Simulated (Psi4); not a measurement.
**A workflow on NClO (nitrosyl chloride)**

Wanted: a geometry optimisation (MP2/pcseg-1), then vibrational wavenumbers, then a single-point energy (CCSD(T)/cc-pVTZ) of NClO (nitrosyl chloride). 

Program for the calculation: Psi4 1.11.

**What is known from experiment.**

Nitrosyl chloride is a bent triatomic molecule in which nitrogen is the central atom, bonded to oxygen and to chlorine. The properties below refer to the gas and are compiled values from reference works.

The Cl–N–O angle is 113.3° in the r0 structure, which is an effective geometry for the ground vibrational level [6]. The rotational constants of that level are A0 = 2.849 cm⁻¹, B0 = 0.191 cm⁻¹ and C0 = 0.179 cm⁻¹ [6]. Since B0 and C0 differ by only 0.012 cm⁻¹ while A0 is some fifteen times larger, the molecule is a near-prolate asymmetric top. Its total dipole moment is 1.9 D [5], and its first ionisation energy is 10.87 ± 0.01 eV [4].

The enthalpy of formation of the gas from the elements is 51.71 kJ/mol at 298.15 K [1]; a second work lists the standard value as 51.7 kJ/mol [3]. For the ideal gas at 0 K it is 12.83 ± 0.2 kcal/mol [2], or about 54 kJ/mol. The difference of about 2 kJ/mol between the two temperatures is in line with the heat contents involved, as the elements together take up slightly more heat on warming than the compound does. Zero-point motion makes the 0 K enthalpy higher, by roughly 0.7 kcal/mol, than the static energy difference between the molecule and its elements.

Sources

[1] a printed reference work, on standard thermodynamic data of inorganic substances
[2] a printed reference work, on enthalpies of formation of small gas molecules
[3] a printed reference work, on standard thermodynamic properties of inorganic substances
[4] a printed reference work, on gas-phase ionization energies and ion thermochemistry of chlorine compounds
[5] a printed reference work, on dielectric and surface properties of inorganic substances
[6] a printed reference work, on rotational constants and geometry of small molecules

The runs below aren't set against these values.

### Step 1. The system as given

NClO has 3 atoms, charge 0, and is taken as a singlet. As SMILES, `O=NCl`. All atoms were displaced at random from a relaxed shape. The run starts from this shape.

Bond lengths: O1–N2 1.139 Å. A long bond or contact: N2–Cl3 2.111 Å.

### Step 2. A structure relaxation at MP2/pcseg-1 (density fitting, density fitting for correlation) (run 1)

Input file run.py:

```python
import psi4

psi4.set_memory(1600000000)
psi4.set_num_threads(1)
psi4.core.set_output_file('run.log', False)

geom = psi4.geometry("""
0 1
O      1.088445    -0.305844     0.418504
N      0.086562    -0.650865    -0.000056
Cl    -1.138199     0.963932    -0.590923
""")

psi4.set_options({
    'geom_maxiter': 60,
    'freeze_core': 'true',
})

e = psi4.optimize("mp2/pcseg-1")
print('E =', round(e, 9))
print(geom.to_string(dtype='xyz', units='Angstrom'))
```

The run is started by

```console
$ python run.py
```

run.log:

```text
[...]
  Running in cs symmetry.
[...]
  Nuclear repulsion =   81.963859725210341
[...]
  Multiplicity = 1
[...]
  Nalpha       = 16
  Nbeta        = 16
[...]
    Number of basis functions: 46
[...]
   @DF-RHF iter   1:  -588.52928676248575   -7.24818e-01   1.15613e-02 DIIS/ADIIS
[...]
   @DF-RHF iter  13:  -588.61988170566610   -1.13687e-13   7.19597e-11 DIIS
[...]
    Orbital Energies [Eh]
    ---------------------
    Doubly Occupied:
       1Ap  -104.787852     2Ap   -20.773017     3Ap   -15.875283
       4Ap   -10.527431     5Ap    -8.006696     1App   -8.003865
       6Ap    -8.003739     7Ap    -1.716538     8Ap    -1.085973
       9Ap    -0.991790    10Ap    -0.790537    11Ap    -0.783174
       2App   -0.748256    12Ap    -0.449131     3App   -0.448702
      13Ap    -0.428358
[...]
  @DF-RHF Final Energy:  -588.61988170566610
   => Energetics <=
    Nuclear Repulsion Energy =             82.0054225202654123
    One-Electron Energy =                -974.4099208837806145
    Two-Electron Energy =                 303.7846166578490852
    Total Energy =                       -588.6198817056661028
[...]
 Multipole Moments:
 ------------------------------------------------------------------------------------
     Multipole            Electronic (a.u.)      Nuclear  (a.u.)        Total (a.u.)
 ------------------------------------------------------------------------------------
 L = 1.  Multiply by 2.5417464519 to convert [e a0] to [Debye]
 Dipole X            :          0.0126716            0.8268367            0.8395083
 Dipole Y            :         -0.2131778           -0.6025040           -0.8156819
 Dipole Z            :          0.0000000            0.0000000            0.0000000
 Magnitude           :                                                    1.1705175
[...]
  -Total Gradient:
     Atom            X                  Y                   Z
    ------   -----------------  -----------------  -----------------
       1        0.000004725701    -0.000013072219     0.000000000000
       2        0.000012443551     0.000004534568     0.000000000000
       3       -0.000017169257     0.000008537649     0.000000000000
[...]
    Final optimized geometry and variables:
    Molecular point group: cs
    Full point group: Cs
    Geometry (in Angstrom), charge = 0, multiplicity = 1:
    O            1.556674424286    -0.615650729999     0.000000000000
    N            0.460688258142    -0.939735133092     0.000000000000
    CL          -0.896510004596     0.657912962838     0.000000000000
[...]
```

On the terminal:

```text
Some dependencies such as QCElemental have not yet finished migration to pydantic v2. If issues are encountered please downgrade pydantic or upgrade QCElemental as appropriate
Optimizer: Optimization complete!
E = -589.127634055
3
0 1 ClNO
O                     1.556674424286    -0.615650729999     0.000000000000
N                     0.460688258142    -0.939735133092     0.000000000000
Cl                   -0.896510004596     0.657912962838     0.000000000000
```

Wall time 6 s (1 thread of AMD EPYC 7B13 (Zen 3), shared host); peak memory 0.22 GiB.

Step by step:

| step | energy from the first frame kept (eV) | largest force (eV/Å) |
| --- | --- | --- |
| 0 | 0.0000 | 0.3754 |
| 1 | -0.0029 | 0.1216 |
| 2 | -0.0032 | 0.0315 |
| 3 | -0.0032 | 0.0010 |

After the run. Bond lengths: O1–N2 1.143 Å. A long bond or contact: N2–Cl3 2.096 Å.

### Step 3. The harmonic vibrations at MP2/pcseg-1 (density fitting, density fitting for correlation) (run 2)

Input file calc.dat:

```
memory 1600 mb

molecule m {
  0 1
  O      1.094756    -0.312003     0.421465
  N      0.083754    -0.635881    -0.001849
  Cl    -1.139961     0.960749    -0.591559
  units angstrom
  symmetry c1
}

set reference rhf
set t 600.0
set freeze_core true
set rotational_symmetry_number 1

result, w = freq('mp2/pcseg-1', return_wfn=True)
```

The run is started by

```console
$ psi4 -n 1 calc.dat calc.out
```

calc.out:

```text
[...]
  Running in c1 symmetry.
[...]
  Nuclear repulsion =   82.005433909418826
[...]
  Multiplicity = 1
[...]
  Nalpha       = 16
  Nbeta        = 16
[...]
    Number of basis functions: 46
[...]
   @DF-RHF iter   1:  -588.53048423960001   -7.28102e-01   8.86976e-03 ADIIS/DIIS
[...]
   @DF-RHF iter  18:  -588.61988165395337   -5.68434e-13   7.53799e-11 DIIS
[...]
  @DF-RHF Final Energy:  -588.61988165395337
   => Energetics <=
    Nuclear Repulsion Energy =             82.0054278757200592
    One-Electron Energy =                -974.4099320493446612
    Two-Electron Energy =                 303.7846225196712453
    Total Energy =                       -588.6198816539533709
[...]
 Multipole Moments:
 ------------------------------------------------------------------------------------
     Multipole            Electronic (a.u.)      Nuclear  (a.u.)        Total (a.u.)
 ------------------------------------------------------------------------------------
 L = 1.  Multiply by 2.5417464519 to convert [e a0] to [Debye]
 Dipole X            :          0.0126689            0.8268365            0.8395054
 Dipole Y            :         -0.2131759           -0.6025038           -0.8156797
 Dipole Z            :          0.0001642            0.0002173            0.0003815
 Magnitude           :                                                    1.1705139
[...]
  -Total Gradient:
     Atom            X                  Y                   Z
    ------   -----------------  -----------------  -----------------
       1        0.000005242039    -0.000012878178     0.000000008522
       2        0.000011879512     0.000004362951    -0.000000007147
       3       -0.000017121560     0.000008515230    -0.000000001375
[...]
  ==> Harmonic Vibrational Analysis <==
[...]
  Freq [cm^-1]                 315.0090            561.8703           1919.7962
[...]
  IR activ [km/mol]            112.8466            193.1833           1559.5806
[...]
  Total E_0, Enthalpy at 0 [K]                                                         -589.12126276 [Eh]
[...]
  Total H, Enthalpy at  600.00 [K]                                                     -589.11140282 [Eh]
[...]
  Total G, Gibbs energy at  600.00 [K]                                                 -589.17906041 [Eh]
[...]
```

The script printed:

```text
Warning: used thermodynamics relations inappropriate for low-frequency modes: ['315.0090' '561.8703']
```

Run time: 16 s. Hardware: 1 thread of AMD EPYC 7B13 (Zen 3), shared host; peak memory 0.22 GiB.

### Step 4. The energy at CCSD(T)/cc-pVTZ (run 3)

Input file calc.py:

```python
import psi4

psi4.set_memory('1600 MB')
psi4.set_num_threads(1)
psi4.core.set_output_file('psi4.out', False)

geom = psi4.geometry("""
0 1
O      2.06878901    -0.58960022     0.79645342
N      0.15827212    -1.20164094    -0.00349410
Cl    -2.15421408     1.81555248    -1.11788450
units au
""")

psi4.set_options({
    'reference': 'rhf',
    'scf_type': 'pk',
    'freeze_core': 'true',
})

result = psi4.energy('ccsd(t)/cc-pVTZ')
print(f'total energy {result:.8f} hartree = {result * 27.211386:.5f} eV')
for k, v in sorted(psi4.core.scalar_variables().items()):
    print(f'{k:45s} {v:18.10f}')
```

The run is started by

```console
$ python calc.py
```

psi4.out:

```text
[...]
  Running in cs symmetry.
[...]
  Nuclear repulsion =   82.005434023939813
[...]
  Multiplicity = 1
[...]
  Nalpha       = 16
  Nbeta        = 16
[...]
    Number of basis functions: 94
[...]
   @RHF iter   1:  -588.66866957298089   -7.62392e-01   6.08041e-03 DIIS/ADIIS
[...]
   @RHF iter  14:  -588.75982044213470   -3.52429e-12   9.06986e-09 DIIS
[...]
    Orbital Energies [Eh]
    ---------------------
    Doubly Occupied:
       1Ap  -104.816888     2Ap   -20.783758     3Ap   -15.877903
       4Ap   -10.540388     5Ap    -8.006608     1App   -8.005080
       6Ap    -8.004988     7Ap    -1.697503     8Ap    -1.078832
       9Ap    -0.983947    10Ap    -0.781564    11Ap    -0.772971
       2App   -0.739675    12Ap    -0.442606     3App   -0.442516
      13Ap    -0.421043
[...]
  @RHF Final Energy:  -588.75982044213470
   => Energetics <=
    Nuclear Repulsion Energy =             82.0054340239398130
    One-Electron Energy =                -974.7379676577703549
    Two-Electron Energy =                 303.9727131916959024
    Total Energy =                       -588.7598204421346963
[...]
 Multipole Moments:
 ------------------------------------------------------------------------------------
     Multipole            Electronic (a.u.)      Nuclear  (a.u.)        Total (a.u.)
 ------------------------------------------------------------------------------------
 L = 1.  Multiply by 2.5417464519 to convert [e a0] to [Debye]
 Dipole X            :          0.0292048            0.8268365            0.8560413
 Dipole Y            :         -0.1892553           -0.6025038           -0.7917591
 Dipole Z            :          0.0000000            0.0000000            0.0000000
 Magnitude           :                                                    1.1660571
[...]
      * MP2 total energy                      = -589.401190570352583
[...]
      * CCSD total energy                     = -589.404174327481314
[...]
      * CCSD(T) total energy                  = -589.441708689390907
```

On the terminal:

```text
total energy -589.44170869 hartree = -16039.52586 eV
(T) CORRECTION ENERGY                              -0.0375343619
CC D1 DIAGNOSTIC                                    0.0622401631
CC D2 DIAGNOSTIC                                    0.2154429675
CC NEW D1 DIAGNOSTIC                                0.0622401631
CC T1 DIAGNOSTIC                                    0.0213676567
CCSD CORRELATION ENERGY                            -0.6443538853
CCSD DOUBLES ENERGY                                -0.6443538853
CCSD ITERATIONS                                    18.0000000000
CCSD OPPOSITE-SPIN CORRELATION ENERGY              -0.5014334964
CCSD SAME-SPIN CORRELATION ENERGY                  -0.1429203889
CCSD SINGLES ENERGY                                 0.0000000000
CCSD TOTAL ENERGY                                -589.4041743275
CCSD(T) CORRELATION ENERGY                         -0.6818882473
CCSD(T) TOTAL ENERGY                             -589.4417086894
CURRENT CORRELATION ENERGY                         -0.6818882473
CURRENT ENERGY                                   -589.4417086894
CURRENT REFERENCE ENERGY                         -588.7598204421
DD SOLVATION ENERGY                                 0.0000000000
HF KINETIC ENERGY                                 588.2997255990
HF POTENTIAL ENERGY                             -1177.0595460411
HF TOTAL ENERGY                                  -588.7598204421
HF VIRIAL RATIO                                     2.0007820756
MP2 CORRELATION ENERGY                             -0.6413701282
MP2 DOUBLES ENERGY                                 -0.6413701282
MP2 OPPOSITE-SPIN CORRELATION ENERGY               -0.4746682336
MP2 SAME-SPIN CORRELATION ENERGY                   -0.1667018946
MP2 SINGLES ENERGY                                 -0.0000000000
MP2 TOTAL ENERGY                                 -589.4011905704
NUCLEAR REPULSION ENERGY                           82.0054340239
ONE-ELECTRON ENERGY                              -974.7379676578
PCM POLARIZATION ENERGY                             0.0000000000
PE ENERGY                                           0.0000000000
SCF ITERATION ENERGY                             -588.7598204421
SCF ITERATIONS                                     14.0000000000
SCF TOTAL ENERGY                                 -588.7598204421
TWO-ELECTRON ENERGY                               303.9727131917
```

Run time: 21 s. Hardware: 1 thread of AMD EPYC 7B13 (Zen 3), shared host; peak memory 0.54 GiB.

### Step 5. Results

| quantity | value |
| --- | --- |
| run 1, MP2/pcseg-1: total energy at the end | -589.12763 Eh |
| run 1, MP2/pcseg-1: correlation energy (7 core orbitals frozen) | -507.8 mEh |
| run 2, MP2/pcseg-1: correlation energy | -507.8 mEh |
| run 2, MP2/pcseg-1: lowest harmonic wavenumber | 315 cm⁻¹ |
| run 2, MP2/pcseg-1: highest harmonic wavenumber | 1920 cm⁻¹ |
| run 2, MP2/pcseg-1: zero-point energy | 16.7 kJ/mol |
| run 2, MP2/pcseg-1: ideal-gas entropy at 600 K (symmetry number 1 as used) | 70.8 cal/(mol K) |
| run 3, CCSD(T)/cc-pVTZ: total energy | -589.44171 Eh |
| run 3, CCSD(T)/cc-pVTZ: HOMO energy (Hartree–Fock orbitals) | -11.46 eV |
| run 3, CCSD(T)/cc-pVTZ: LUMO energy (Hartree–Fock orbitals) | 0.61 eV |
| run 3, CCSD(T)/cc-pVTZ: HOMO–LUMO gap (Hartree–Fock orbitals) | 12.07 eV |
| run 3, CCSD(T)/cc-pVTZ: correlation energy (7 core orbitals frozen) | -681.9 mEh |
| run 3, CCSD(T)/cc-pVTZ: (T) correction | -37.53 mEh |
| run 3, CCSD(T)/cc-pVTZ: T1 diagnostic | 0.021 |

In words: The optimisation (run 1, MP2/pcseg-1) took 4 steps and changed the energy by -0.003 eV. All 3 modes (run 2, MP2/pcseg-1) are real, so the shape is a minimum at this level. The T1 diagnostic (run 3, CCSD(T)/cc-pVTZ) of 0.021 is above the customary mark for such species, so a single reference may not serve. The triples (run 3, CCSD(T)/cc-pVTZ) make up 5.5 % of the correlation energy.
